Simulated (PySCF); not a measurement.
# doublet BrF+: levels of theory compared

Wanted: a comparison of 6 runs (UHF/STO-3G, UB3LYP/6-31G*, U-r2SCAN/cc-pVTZ, U-revPBE/cc-pVTZ, UB2PLYP/cc-pVTZ, UPBE0/cc-pVTZ) of doublet BrF+. The job is set up through a Python script.

The results are computed with PySCF 2.14.0.

**Experimental background.**

All values here are compiled ones for gaseous BrF, better suited to checking a calculation broadly than to fine tests.

The bond length is given as 1.76 Å, mainly from molecular spectroscopy [4], and as 1.7556 Å [5]. The second is an older value, slightly below the usual equilibrium length of 1.76 Å, so its last two digits should carry little weight.

The bond dissociation energy is 59.4 kcal/mol at 298 K [9]. The same figure recurs elsewhere [10][11] and counts once; it is old, and some later compilations give more. A static calculation without spin-orbit coupling should come out roughly 4 kcal/mol higher, mostly because of the splitting in atomic bromine. Zero-point energy, about 1 kcal/mol, is nearly cancelled by the thermal correction to 298 K.

The formation enthalpy is −58.6 kJ/mol at 298.15 K [1], −12.1 ± 0.4 kcal/mol (about −51 kJ/mol) at 0 K [3], and −93.8 kJ/mol in another compilation [2]. The first two agree once the heat content of the elements, chiefly condensed bromine, is allowed for. Combined with the enthalpies of the gaseous atoms, −58.6 kJ/mol also reproduces the dissociation energy above, whereas −93.8 kJ/mol would require a bond stronger by some 35 kJ/mol and is doubtful.

The dipole moment is listed as 1.42 D [6] and 1.29 D [7]. The lower figure is an old microwave value, and later measurements support the higher.

The ⁷⁹Br quadrupole coupling is 1089.0 MHz in magnitude [8], an old value that tests the size of the computed field gradient but not its sign.

Sources

[1] a printed reference work, on standard electrode potentials and thermochemical data tables
[2] a printed reference work, on standard thermodynamic properties of inorganic substances
[3] a printed reference work, on enthalpies of formation of small gas molecules
[4] a printed reference work, on bond energies and bond lengths of simple molecules
[5] a printed reference work, on bond force constants and lengths of diatomic molecules
[6] a printed reference work, on molecular shape, bond polarity and dipole moments
[7] a printed reference work, on preparation and properties of halogen fluorides
[8] a printed reference work, on nuclear quadrupole coupling in diatomic halides
[9] a printed reference work, on bond dissociation energies of gaseous molecules
[10] a printed reference work, on lone pairs, electronegativity and diatomic bond energies
[11] a printed reference work, on thermodynamic properties of gaseous interhalogen compounds

The runs below aren't set against these values.

## (1) The structure to begin with

The species is BrF+ (2 atoms), meant as a doublet with charge +1. SMILES of the parent species: `FBr`. Geometry: relaxed at PBE0-D4/def2-TZVP. That shape belongs to the parent species and isn't relaxed for this state.

Bond lengths: F1–Br2 1.754 Å.

## (2) A single-point energy at UHF/STO-3G (run 1)

Input file run.py:

```python
from pyscf import gto

mol = gto.Mole()
mol.atom = 'F -0.000000 -0.000000 0.023210; Br 0.000000 0.000000 1.776730'
mol.basis = 'sto-3g'
mol.max_memory = 1860
mol.spin = 1
mol.verbose = 3
mol.charge = 1
mol.build()

mf = mol.UHF()
mf.conv_tol = 1e-10
mf.kernel()
if not mf.converged:
    mf = mf.newton().run(mf.mo_coeff, mf.mo_occ)

e_tot = mf.e_tot
print('E(%s) = %.9f' % ('HF', e_tot))
```

On the command line:

```sh
OMP_NUM_THREADS=1 python run.py
```

Standard output:

```text
converged SCF energy = -2642.31175647277  <S^2> = 0.85256898  2S+1 = 2.1000657
E(HF) = -2642.311756473
```

It took 0.66 s on 1 thread of Arm Neoverse V2, shared host; peak memory 0.12 GiB.

## (3) The energy at UB3LYP/6-31G(d) (spherical functions) (run 2)

Input file job.py:

```python
from pyscf import gto, dft

mol = gto.Mole()
mol.atom = [
    ('F', (-0.000000, -0.000000, 0.023210)),
    ('Br', (0.000000, 0.000000, 1.776730)),
]
mol.charge = 1
mol.verbose = 3
mol.spin = 1
mol.max_memory = 1860
mol.basis = '6-31g*'
mol.build()

mf = dft.UKS(mol)
mf.xc = 'b3lyp'
mf.grids.level = 5
mf.conv_tol = 1e-10
mf.kernel()
if not mf.converged:
    mf = mf.newton().run(mf.mo_coeff, mf.mo_occ)

energy = mf.e_tot
print('Final energy', energy)
```

On the command line:

```sh
OMP_NUM_THREADS=1 python job.py
```

Standard output:

```text
WARN: HOMO -0.309643994341729 >= LUMO -0.309643994341725

converged SCF energy = -2673.20873448572  <S^2> = 0.75187163  2S+1 = 2.0018708
Final energy -2673.2087344857205
```

Run time: 6 s. Hardware: 1 thread of Arm Neoverse V2, shared host; peak memory 0.26 GiB.

## (4) A single-point energy at U-r2SCAN/cc-pVTZ (run 3)

Input file job.py:

```python
from pyscf import gto, dft

molecule = gto.Mole()
molecule.atom = '''
F        0.000000       0.000000       0.023210
Br       0.000000       0.000000       1.776730
'''
molecule.basis = 'cc-pvtz'
molecule.verbose = 4
molecule.spin = 1
molecule.charge = 1
molecule.max_memory = 1860
molecule.build()

myscf = dft.UKS(molecule)
myscf.xc = 'r2scan'
myscf.conv_tol = 1e-10
myscf.grids.level = 5
myscf.kernel()
if not myscf.converged:
    myscf = myscf.newton().run(myscf.mo_coeff, myscf.mo_occ)

energy = myscf.e_tot
print('E = %.10f Eh' % energy)
```

On the command line:

```sh
OMP_NUM_THREADS=1 python job.py
```

Standard output:

```text
PySCF version 2.14.0

[INPUT] num. atoms = 2
[INPUT] num. electrons = 43
[INPUT] charge = 1
[INPUT] spin (= nelec alpha-beta = 2S) = 1
[INPUT] symmetry False subgroup None
[INPUT] Mole.unit = angstrom
[INPUT] Symbol           X                Y                Z      unit          X                Y                Z       unit  Magmom
[INPUT]  1 F      0.000000000000   0.000000000000   0.023210000000 AA    0.000000000000   0.000000000000   0.043860543351 Bohr   0.0
[INPUT]  2 Br     0.000000000000   0.000000000000   1.776730000000 AA    0.000000000000   0.000000000000   3.357533097298 Bohr   0.0

nuclear repulsion = 95.0606901773576
number of shells = 19
number of NR pGTOs = 153
number of NR cGTOs = 73
basis = cc-pvtz
ecp = {}

[... 36 lines left out ...]
WARN: beta  nocc = 21  HOMO -0.290820796751877 >= LUMO -0.290820796751873
[... 1 line left out ...]
WARN: HOMO -0.290820796751866 >= LUMO -0.290820796751873
[... 50 lines left out ...]
converged SCF energy = -2673.52815225506  <S^2> = 0.75376188  2S+1 = 2.0037583
E = -2673.5281522551 Eh
```

Wall time 19 s (1 thread of Arm Neoverse V2, shared host); peak memory 0.38 GiB.

Runs 4 to 5 aren't shown in full; the table further down has their settings and results.

## (5) A single-point energy at UPBE0/cc-pVTZ (run 6)

Input file input.xyz:

```xyz
2

F      0.000000     0.000000     0.023210
Br     0.000000     0.000000     1.776730
```

Input file run.py:

```python
from pyscf import gto, dft

mol = gto.M(
    atom='input.xyz',
    verbose=3,
    charge=1,
    max_memory=1860,
    spin=1,
    basis='cc-pvtz',
)

calc0 = dft.UKS(mol, xc='pbe0')
calc0.grids.level = 5
calc0.conv_tol = 1e-10
calc0.kernel()
if not calc0.converged:
    calc0 = calc0.newton().run(calc0.mo_coeff, calc0.mo_occ)

e_final = calc0.e_tot
print('E(%s) = %.9f' % ('PBE0', e_final))
```

On the command line:

```sh
OMP_NUM_THREADS=1 python run.py
```

Standard output:

```text
WARN: HOMO -0.308304528934137 >= LUMO -0.308304528934136

converged SCF energy = -2673.19002716793  <S^2> = 0.75343255  2S+1 = 2.0034296
E(PBE0) = -2673.190027168
```

It took 11 s on 1 thread of Arm Neoverse V2, shared host; peak memory 0.35 GiB.

## (6) All runs side by side

| run | level | integration grid | frozen core orbitals | energy (Eh) | HOMO energy (eV) | LUMO energy (eV) | ⟨S²⟩ | wall time |
| --- | --- | --- | --- | --- | --- | --- | --- | --- |
| 1 | UHF/STO-3G | – | – | -2642.311756 | -19.45 | -8.51 | 0.853 | 0.66 s |
| 2 | UB3LYP/6-31G* (spherical functions) | 5 | – | -2673.208734 | -17.16 | -15.13 | 0.752 | 6 s |
| 3 | U-r2SCAN/cc-pVTZ | 5 | – | -2673.528152 | -16.34 | -15.64 | 0.754 | 19 s |
| 4 | U-revPBE/cc-pVTZ | 5 | – | -2673.345645 | -15.90 | -15.70 | 0.752 | 9.6 s |
| 5 | UB2PLYP/cc-pVTZ | 5 | 10 | -2673.136012 | -18.96 | -13.24 | 0.755 | 12 s |
| 6 | UPBE0/cc-pVTZ | 5 | – | -2673.190027 | -17.56 | -14.78 | 0.753 | 11 s |

## (7) What came out

```
                                 quantity           value
                      run 6: total energy  -2673.19003 Eh
run 6: HOMO energy (highest over α and β)       -17.56 eV
 run 6: LUMO energy (lowest over α and β)       -14.78 eV
                              run 6: ⟨S²⟩           0.753
```

**Reading.** Totals of different functionals can't be ranked against each other. In run 1 the basis is minimal, so dipoles, gaps and forces are rough. Spin contamination of the reference: run 1 ⟨S²⟩ = 0.85. All runs together took 58 s, the longest 19 s.
